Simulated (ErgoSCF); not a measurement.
# SiF2 (SMILES F[Si]F) at 3 levels

Aim: a comparison of 3 runs (HF/STO-3G, PBE/6-31G, PBE0/def2-SVP) of SiF2. 

The calculation is run with ErgoSCF 3.8.

6 further runs of the same task are left out: 2 that didn't finish, 4 set aside as unsound or not needed.

**Experimental background.**

The species is the free difluorosilylene molecule, with a singlet ground state, X ¹A₁. All values are taken from reference works.

Geometry offers the most direct comparison. Microwave spectroscopy gives an equilibrium Si–F distance of 1.590 Å and an equilibrium F–Si–F angle of 100.8° [5], which correspond to the minimum of a calculated potential surface. The effective r₀ angle is 101.0° [4]. The rotational constants A₀ = 1.021, B₀ = 0.294 and C₀ = 0.228 cm⁻¹ [4] belong to the ground vibrational level, so constants computed from a static geometry differ from them by vibrational averaging.

For the gas, the symmetric stretch is given as 853 cm⁻¹ and the bend as 344 cm⁻¹ [3]. A second compilation puts the bend at 345 cm⁻¹, listed with matrix data but possibly from gas-phase work, and the symmetric and antisymmetric stretches of the matrix-isolated molecule at 851.5 and 864.6 cm⁻¹ [2]. These are observed fundamentals. Harmonic frequencies should lie above them, by roughly 10 cm⁻¹ for the stretches and less for the bend. The matrix values also contain a shift due to the host, which a calculation on the free molecule leaves out.

The electric dipole moment of the singlet is 1.23 ± 0.02 D [1].

Two excited states have r₀ structures from electronic spectroscopy. The triplet ³B₁ has a bond length of 1.586 Å and an angle of 113.1°, and the singlet ¹B₁ has 1.601 Å and 115.9° [3]. The origin T₀₀ of the triplet lies 26319.478 cm⁻¹ above the ground state [3]. It connects the lowest vibrational levels of the two states, so its counterpart is the adiabatic energy difference corrected for the change in zero-point energy, not the vertical excitation energy. The singlet A ¹B₁ is excited from the ground state at 225 nm in laser-induced fluorescence on fluorine-containing plasmas [6]. That wavelength marks a vibronic transition and is likewise no measure of the vertical energy.

The enthalpy of formation is much less settled. The values for the gas are −638 ± 6 kJ/mol at 298 K [9], −619 ± 17 kJ/mol from tensimetric work [7], −587.85 kJ/mol [8] and −582 kJ/mol from transpiration measurements [7]. The first two agree within their uncertainties. The last two are older values and carry less weight. With 56 kJ/mol between the extremes, the set can expose a gross error in a computed enthalpy but cannot rank good methods.

The first ionisation energy of 11.29 ± 0.1 eV, from retarding-potential-difference electron impact [10], is an old threshold. Later values are lower, near 10.8 eV, and it is a poor target for calculation.

Sources

[1] a printed reference work, on gas-phase electric dipole moments of inorganic molecules
[2] a printed reference work, on vibrational frequencies of triatomic metal halides
[3] a printed reference work, on spectroscopy of triatomic heavy carbene analogs
[4] a printed reference work, on rotational constants and geometry of small molecules
[5] a printed reference work, on gas-phase molecular structures of inorganic molecules
[6] a printed reference work, on laser-induced fluorescence detection of plasma species
[7] a printed reference work, on structures and heats of formation of silylenes
[8] a printed reference work, on thermochemical and exergy tables of inorganic chemicals
[9] a printed reference work, on enthalpies of formation of free radicals
[10] a printed reference work, on ionization and appearance potentials of silicon compounds

The runs below aren't set against these values.

### 1 The system as given

SiF2 has 3 atoms, charge 0, and is taken as a singlet. As SMILES, `F[Si]F`. Geometry: relaxed at PBE0-D4/def2-TZVP.

Bond lengths: F1–Si2 1.602 Å, Si2–F3 1.602 Å. Angles: F1–Si2–F3 100.6°.

### 2 A single-point energy at HF/STO-3G (run 1)

geom.xyz

```xyz
3
F2Si
F      0.166300     1.246800     0.229400
Si    -0.594900    -0.046400    -0.330100
F      0.428600    -1.200400     0.100700
```

input.ego

```
# single point, F2Si
set_nthreads(1)
molecule "geom.xyz"
scf.output_mulliken_pop = 1
basis = "STO-3G"
scf.max_number_of_iterations = 120
scf.use_diagonalization = 1
tmpdir = "."
run "HF"
```

The basis set STO-3G is read from a file made from the Basis Set Exchange's data (not shown).

Started as:

```console
$ ergo < input.ego
```

Log:

```text
[...]
INSC SCF_general constructor, number of basis functions: 19
[...]
INSC Energy   1 =       -456.19853235317
[...]
INDE E_LUMO =          0.25008805761
[...]
INSC Energy  10 =       -481.68389560011  ( diff     -0.000000000020805 )
[...]
RESC CONVERGED after  10 iterations.
RESC FINAL ENERGY:       -481.68389560011
[...]
INSC SCF: dipole_moment_x [atomic units] =      -0.30498355
INSC SCF: dipole_moment_y [atomic units] =      -0.02377868
INSC SCF: dipole_moment_z [atomic units] =      -0.16922925
[...]
```

Run time: 0.76 s. Hardware: 1 thread of Arm Neoverse V2, shared host; peak memory 0.26 GiB.

### 3 The energy at PBE/6-31G (run 2)

run.inp

```
# PBE on F2Si
set_nthreads(1)
molecule_inline
F      0.31426145     2.35611053     0.43350317
Si    -1.12419807    -0.08768329    -0.62379859
F      0.80993662    -2.26842724     0.19029542
EOF
tmpdir = "."
scf.output_mulliken_pop = 1
spin_polarization = 0
scf.max_number_of_iterations = 150
scf.use_diagonalization = 1
basis = "6-31G"
XC.type = "HiCu"
run "PBE"
```

Started as:

```console
$ ergo < run.inp
```

Log:

```text
[...]
INDF Weighted mixed functional:
[...]
INSC Energy   1 =       -349.36111265842
[...]
INDE E_LUMO =         -0.11641505070
[...]
INSC Energy  29 =       -488.81383461648  ( diff      0.000000000001933 )
[...]
RESC CONVERGED after  29 iterations.
RESC FINAL ENERGY:       -488.81383461648
[...]
INSC SCF: dipole_moment_x [atomic units] =      -0.42404778
INSC SCF: dipole_moment_y [atomic units] =      -0.03307948
INSC SCF: dipole_moment_z [atomic units] =      -0.23528495
[...]
```

Wall time 9.6 s (1 thread of Arm Neoverse V2, shared host); peak memory 0.26 GiB.

### 4 The energy at PBE0/def2-SVP (run 3)

job.ego

```
# PBE0 on F2Si
set_nthreads("env")
XC.radint = 1e-11
scf.max_number_of_iterations = 120
basis = "def2-SVP"
tmpdir = "."
XC.angint = 41
XC.sparse_mode = 0
scf.use_diagonalization = 1
scf.output_mulliken_pop = 1
molecule_inline Angstrom
F      0.166300     1.246800     0.229400
Si    -0.594900    -0.046400    -0.330100
F      0.428600    -1.200400     0.100700
EOF
run "PBE0"
```

The basis set def2-SVP is read from a file made from the Basis Set Exchange's data (not shown).

Started as:

```console
$ ergo job.ego
```

Log:

```text
[...]
INDF Weighted mixed functional:
[...]
INSC Energy   1 =       -263.08658266176
[...]
INDE E_LUMO =         -0.07263533530
[...]
INSC Energy  16 =       -488.69417289095  ( diff     -0.000000000003524 )
[...]
RESC CONVERGED after  16 iterations.
RESC FINAL ENERGY:       -488.69417289095
[...]
INSC SCF: dipole_moment_x [atomic units] =      -0.34004039
INSC SCF: dipole_moment_y [atomic units] =      -0.02651057
INSC SCF: dipole_moment_z [atomic units] =      -0.18868133
[...]
```

It took 6.3 s on 1 thread of Arm Neoverse V2, shared host; peak memory 0.26 GiB.

### 5 The series

| run | level | iteration cap | integration grid | energy (Eh) | dipole moment (D) | wall time |
| --- | --- | --- | --- | --- | --- | --- |
| 1 | HF/STO-3G | 120 | – | -481.683896 | 0.89 | 0.76 s |
| 2 | PBE/6-31G | 150 | HiCu | -488.813835 | 1.24 | 9.6 s |
| 3 | PBE0/def2-SVP | 120 | Turbo | -488.694173 | 0.99 | 6.3 s |

### 6 Outcome

| quantity | value |
| --- | --- |
| run 3: total energy | -488.69417 Eh |
| run 3: dipole moment | 0.99 D |

What this shows: The dipole moment (its size) runs from 0.89 D (HF/STO-3G) to 1.24 D (PBE/6-31G). The two ends differ in method and basis. Totals of different functionals can't be ranked against each other. In run 1 the basis is minimal, so the values are rough. All runs together took 17 s, the longest 9.6 s.
